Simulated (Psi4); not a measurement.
# Cu2 (SMILES [Cu][Cu]) at CAM-B3LYP/def2-SVPD

Aim: the vertical singlet–triplet gap of Cu2 at CAM-B3LYP/def2-SVPD, from 2 runs. 

Program for the calculation: Psi4 1.11.

15 further runs of the same task are left out: 15 that didn't finish.

**Experimental background.**

The values below describe the free Cu₂ molecule and are all taken from reference works. The spectroscopic constants refer to its ¹Σg⁺ ground state.

Supersonic beam spectroscopy, applied to dimers in a jet, gives a first ionisation potential of 7.894 ± 0.015 eV [2]. A second compilation lists 7.90 eV [1], the same within that uncertainty. The jet work also gives a harmonic stretching frequency of 266.1 cm⁻¹ [2]. Compiled spectroscopic data put ωe at 266.4 cm⁻¹ [6], while another value from gas-phase spectroscopy is 264.55 cm⁻¹ [3]. These three frequencies span just under 2 cm⁻¹.

Optical spectroscopy of the gas-phase dimer gives an equilibrium bond length of 2.220 Å [2]. A compiled distance of 4.19 a.u. [7] agrees with this to within 0.01 Å. Another compilation has 2.21 Å [6], slightly below the usual 2.22 Å and possibly truncated, so 2.220 Å is the better reference.

High-temperature mass spectrometry gives a dissociation energy D₀ of 2.04 eV, corrected to 0 K with partition functions [3]. Compiled bond energies of 46 kcal/mol [4] and 45 ± 2 kcal/mol [5] correspond to about 2.0 eV, and the mass-spectrometric result lies right at the upper limit of the range quoted for the latter. A well depth Dₑ calculated with fixed nuclei should be compared with D₀ only after subtracting the zero-point energy of the stretch, about 0.02 eV.

Thermochemical tables give a standard enthalpy of formation of 484.2 kJ/mol for the gaseous dimer [8]. This is measured from solid copper, so it combines the cost of vaporising two atoms with the energy regained when they bind, and is not itself a bond energy.

Sources

[1] a printed reference work, on ionic radii, ionisation potentials and electron affinities
[2] a printed reference work, on bond lengths and energies of transition metal dimers
[3] a printed reference work, on spectroscopic constants of transition-metal dimer molecules
[4] a printed reference work, on lone pairs, electronegativity and diatomic bond energies
[5] a printed reference work, on relativistic effects in heavy metal hydrides and dimers
[6] a printed reference work, on molecular orbitals and spectroscopic parameters of dimers
[7] a printed reference work, on real-space finite-difference calculations of diatomic molecules
[8] a printed reference work, on standard thermodynamic properties of inorganic substances

This is context; the session makes no direct comparison.

### 1 The molecule

Cu2: 2 atoms, total charge 0, spin state singlet. As SMILES, `[Cu][Cu]`. The bond length is the measured one.

Bond lengths: Cu1–Cu2 2.220 Å.

### 2 Energy and forces at CAM-B3LYP/def2-SVPD

File cu2.xyz:

```xyz
2
Cu2
Cu     0.000000     0.000000     0.000000
Cu     0.000000     0.000000     2.219700
```

File cu2_ase.py:

```python
import numpy as np
from ase.calculators.psi4 import Psi4
from ase.io import read

mol = read('cu2.xyz')
calc = Psi4(atoms=mol, method='cam-b3lyp', basis='def2-SVPD', memory='1600MB', num_threads=1, charge=0, multiplicity=1, label='cu2')
calc.psi4.set_options({'puream': True, 'e_convergence': 1e-09, 'd_convergence': 1e-08, 'scf_type': 'pk', 'dft_radial_points': 99, 'dft_spherical_points': 590})
mol.calc = calc

forces = mol.get_forces()
print(f'energy: {mol.get_potential_energy():.6f} eV')
print('forces / eV A^-1')
print(np.round(forces, 5))
```

Run with:

```sh
$ python cu2_ase.py
```

cu2.dat:

```text
[...]
  Running in c1 symmetry.
[...]
  Nuclear repulsion =  200.494676836270656
[...]
  Multiplicity = 1
[...]
  Nalpha       = 29
  Nbeta        = 29
[...]
    Number of basis functions: 68
[...]
   @RKS iter   1: -3276.68440103252760   -1.60635e+00   4.31901e-02 DIIS/ADIIS
[...]
   @RKS iter  13: -3280.74696193895170   -1.59162e-11   3.21337e-09 DIIS
[...]
    Orbital Energies [Eh]
    ---------------------
    Doubly Occupied:
       1A   -323.035458     2A   -323.035428     3A    -38.833678
       4A    -38.833650     5A    -34.054511     6A    -34.054509
       7A    -34.052523     8A    -34.052523     9A    -34.052503
      10A    -34.052503    11A     -4.305454    12A     -4.304744
      13A     -2.808821    14A     -2.802964    15A     -2.799528
      16A     -2.799528    17A     -2.799036    18A     -2.799036
      19A     -0.326156    20A     -0.312106    21A     -0.312106
      22A     -0.291685    23A     -0.291685    24A     -0.285098
      25A     -0.285097    26A     -0.275881    27A     -0.275881
      28A     -0.271675    29A     -0.238360
[...]
  @RKS Final Energy: -3280.74696193895170
   => Energetics <=
    Nuclear Repulsion Energy =            200.4946768362706564
    One-Electron Energy =               -4976.7227176640790276
    Two-Electron Energy =                1600.4016233146783179
    DFT Exchange-Correlation Energy =    -104.9205444258212481
    Empirical Dispersion Energy =           0.0000000000000000
    VV10 Nonlocal Energy =                  0.0000000000000000
    Total Energy =                      -3280.7469619389512445
[...]
 Multipole Moments:
 ------------------------------------------------------------------------------------
     Multipole            Electronic (a.u.)      Nuclear  (a.u.)        Total (a.u.)
 ------------------------------------------------------------------------------------
 L = 1.  Multiply by 2.5417464519 to convert [e a0] to [Debye]
 Dipole X            :          0.0000000            0.0000000            0.0000000
 Dipole Y            :         -0.0000000            0.0000000           -0.0000000
 Dipole Z            :          0.0000000            0.0000000            0.0000000
 Magnitude           :                                                    0.0000000
[...]
  -Total Gradient:
     Atom            X                  Y                   Z
    ------   -----------------  -----------------  -----------------
       1       -0.000000000001    -0.000000000000    -0.001021440704
       2       -0.000000000001    -0.000000000000     0.001021440706
[...]
```

Standard output:

```text
energy: -89273.672030 eV
forces / eV A^-1
[[ 0.       0.       0.05252]
 [ 0.       0.      -0.05252]]
```

Run time: 10 s. Hardware: 1 thread of Intel Xeon Platinum 8488C (Sapphire Rapids), shared host; peak memory 0.48 GiB.

### 3 The triplet: a single-point energy at UCAM-B3LYP/def2-SVPD

File job.inp:

```
memory 1.6 GB

molecule m {
  0 3
  Cu     0.000000     0.000000     0.000000
  Cu     0.000000     0.000000     2.219700
  symmetry c1
  no_reorient
  no_com
}

set basis def2-SVPD
set reference uks
set puream true
set e_convergence 1e-09
set d_convergence 1e-08
set scf_type pk
set dft_radial_points 99
set dft_spherical_points 590
set maxiter 100

energy("cam-b3lyp")
print_variables()
```

Run with:

```sh
$ psi4 -i job.inp -o job.out -n 1
```

job.out:

```text
[...]
  Running in c1 symmetry.
[...]
  Nuclear repulsion =  200.494676836270656
[...]
  Multiplicity = 3
[...]
  Nalpha       = 30
  Nbeta        = 28
[...]
    Number of basis functions: 68
[...]
   @UKS iter   1: -3276.72970178031710   -1.65165e+00   4.28351e-02 ADIIS/DIIS
[...]
   @UKS iter  18: -3280.67624575435730   -2.72848e-12   4.23104e-09 DIIS
[...]
   @S^2 Observed:                2.002590508E+00
[...]
    Orbital Energies [Eh]
    ---------------------
    Alpha Occupied:
       1A   -323.073434     2A   -323.073404     3A    -38.871886
       4A    -38.871858     5A    -34.094407     6A    -34.094402
       7A    -34.089564     8A    -34.089564     9A    -34.089543
      10A    -34.089543    11A     -4.345043    12A     -4.344294
      13A     -2.850131    14A     -2.844298    15A     -2.837699
      16A     -2.837699    17A     -2.837200    18A     -2.837200
      19A     -0.373710    20A     -0.353015    21A     -0.353015
      22A     -0.330892    23A     -0.330892    24A     -0.324000
      25A     -0.324000    26A     -0.313636    27A     -0.312896
      28A     -0.312896    29A     -0.297478    30A     -0.173453
    Alpha Virtual:
[...]
  @UKS Final Energy: -3280.67624575435730
   => Energetics <=
    Nuclear Repulsion Energy =            200.4946768362706564
    One-Electron Energy =               -4974.5184565631207079
    Two-Electron Energy =                1598.2441764441673513
    DFT Exchange-Correlation Energy =    -104.8966424716744399
    Empirical Dispersion Energy =           0.0000000000000000
    VV10 Nonlocal Energy =                  0.0000000000000000
    Total Energy =                      -3280.6762457543572964
[...]
 Multipole Moments:
 ------------------------------------------------------------------------------------
     Multipole            Electronic (a.u.)      Nuclear  (a.u.)        Total (a.u.)
 ------------------------------------------------------------------------------------
 L = 1.  Multiply by 2.5417464519 to convert [e a0] to [Debye]
 Dipole X            :          0.0000000            0.0000000            0.0000000
 Dipole Y            :          0.0000000            0.0000000            0.0000000
 Dipole Z            :       -121.6441273          121.6441273           -0.0000000
 Magnitude           :                                                    0.0000000
[...]
```

Wall time 9 s (1 thread of Intel Xeon Platinum 8488C (Sapphire Rapids), shared host); peak memory 0.43 GiB.

### 4 Summary of results

Level: CAM-B3LYP/def2-SVPD.

```
                                        quantity           value
                           singlet: total energy  -3280.74696 Eh
                          singlet: dipole moment          0.00 D
                            singlet: HOMO energy        -6.49 eV
                            singlet: LUMO energy        -1.16 eV
                          singlet: HOMO–LUMO gap         5.32 eV
               singlet: largest force on an atom      0.053 eV/Å
                           triplet: total energy  -3280.67625 Eh
                          triplet: dipole moment          0.00 D
     triplet: HOMO energy (highest over α and β)        -4.72 eV
      triplet: LUMO energy (lowest over α and β)        -3.18 eV
                                   triplet: ⟨S²⟩           2.003
vertical energy of the triplet above the singlet        1.924 eV
```

**Reading.** At this shape the triplet lies 1.92 eV (44 kcal/mol) above the singlet.
